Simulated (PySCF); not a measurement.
# CH6Si: geometry, coupled-cluster ionisations and excitations

What coupled-cluster ionisations and excitations should CH6Si (`C[SiH3]`) show?

Computed with PySCF 2.14.0, with density-fitted response routines of our own, on a single molecule in the gas phase. Atoms count from 0, in the outputs and in this text.

## Step 1: The starting structure

8 atoms, charge 0, multiplicity 1; geometry from: GFN2-xTB.

Bonds of the start (Å): C0–Si1 1.90, C0–H2 1.09, C0–H3 1.09, C0–H4 1.09, Si1–H5 1.46, Si1–H6 1.46, Si1–H7 1.46.

## Step 2: Relaxing the molecule at PBE0-D3(BJ)/def2-TZVP

The job: settings as JSON, then the geometry in Å.

```
{"job": {"xc": "PBE0", "basis": "def2-TZVP", "d3": "d3bj", "grid": 2, "kind": "geom"}, "charge": 0, "multiplicity": 1}
C     -1.274900    -0.153120     0.019160
Si     0.607000     0.072810    -0.009050
H     -1.742720     0.522070     0.731480
H     -1.547770    -1.165860     0.299760
H     -1.710740     0.045650    -0.957060
H      0.929700     1.445710    -0.404670
H      1.198130    -0.862160    -0.969210
H      1.151720    -0.190150     1.324980
```

**Question.** This job is followed by: EOM-CCSD/cc-pVTZ, vertical, frozen core, gas phase. Predict these results of the whole session: point group; rotational constants (main isotopes); correlation energy, MP2 and CCSD; T1 diagnostic; first ionisation (EOM-IP-CCSD).

**Answer**, as computed:

| quantity | value |
| --- | --- |
| point group | C3v |
| rotational constants (main isotopes) | 56.09, 10.96, 10.96 GHz |
| correlation energy, MP2 and CCSD | -8.66, -9.73 eV |
| T1 diagnostic | 0.0096 |
| first ionisation (EOM-IP-CCSD) | 11.77 eV |

In words: The optimisation took 3 steps and gained 0.026 eV; among the close pairs (by a distance rule), C0–Si1 changed most, from 1.896 to 1.871 Å. MP2 recovers 89 % of the CCSD correlation energy. For the hole of the first ionisation, Koopmans' theorem lies 0.64 eV above EOM-IP-CCSD.

**Sources of the measured values.**

Methylsilane is a symmetric rotor whose threefold axis runs along the C–Si bond. A compilation of rotational spectroscopy gives the rotational constant B, perpendicular to that axis, as 10968.96 MHz [5]. The compiled C–Si bond length is 1.867 Å [4], and the compiled electric dipole moment of the gas-phase molecule is 0.735 D [1].

The gas-phase heat of formation from the elements is listed as −8.0 kcal/mol, a compiled experimental value [3]. For breaking one Si–H bond to give CH₃SiH₂ and H, a reference work lists an enthalpy of 374.9 kJ/mol at 298 K [6]; this is an older value, and later work puts it higher. Zero-point energy, only partly offset by thermal terms, places this enthalpy roughly 20 kJ/mol below the static bond energy.

Fragmentation on ionization was studied in the gas phase by electron impact with the retarding potential difference method. The compiled appearance energies are 11.45 ± 0.05 eV for CH₄Si⁺, formed with loss of H₂, 11.80 ± 0.05 eV for CH₅Si⁺, formed with loss of H, and 14.05 ± 0.05 eV for CH₃Si⁺, formed with loss of H₂ and H [2]. Among these three channels, loss of H₂ thus opens first, 0.35 eV below loss of a hydrogen atom. These energies are onsets of ion formation, not adiabatic reaction energies.

Sources

[1] a printed reference work, on gas-phase electric dipole moments of small molecules
[2] a printed reference work, on ionization and appearance potentials of silicon compounds
[3] a printed reference work, on calculated and experimental heats of formation of molecules
[4] a printed reference work, on pi bonding and geometry of small molecules
[5] a printed reference work, on rotational energy levels of symmetric rotor molecules
[6] a printed reference work, on bond dissociation energies of polyatomic molecules

Of two timed runs behind this (inputs of 8 atoms), the shorter needed 5.8 s of wall time and the longer 28 s, on 4 threads of Arm Neoverse V2. Of these: PBE0-D3(BJ)/def2-TZVP geometry optimisation, 5.8 s. The hosts were shared, so the times are rough.
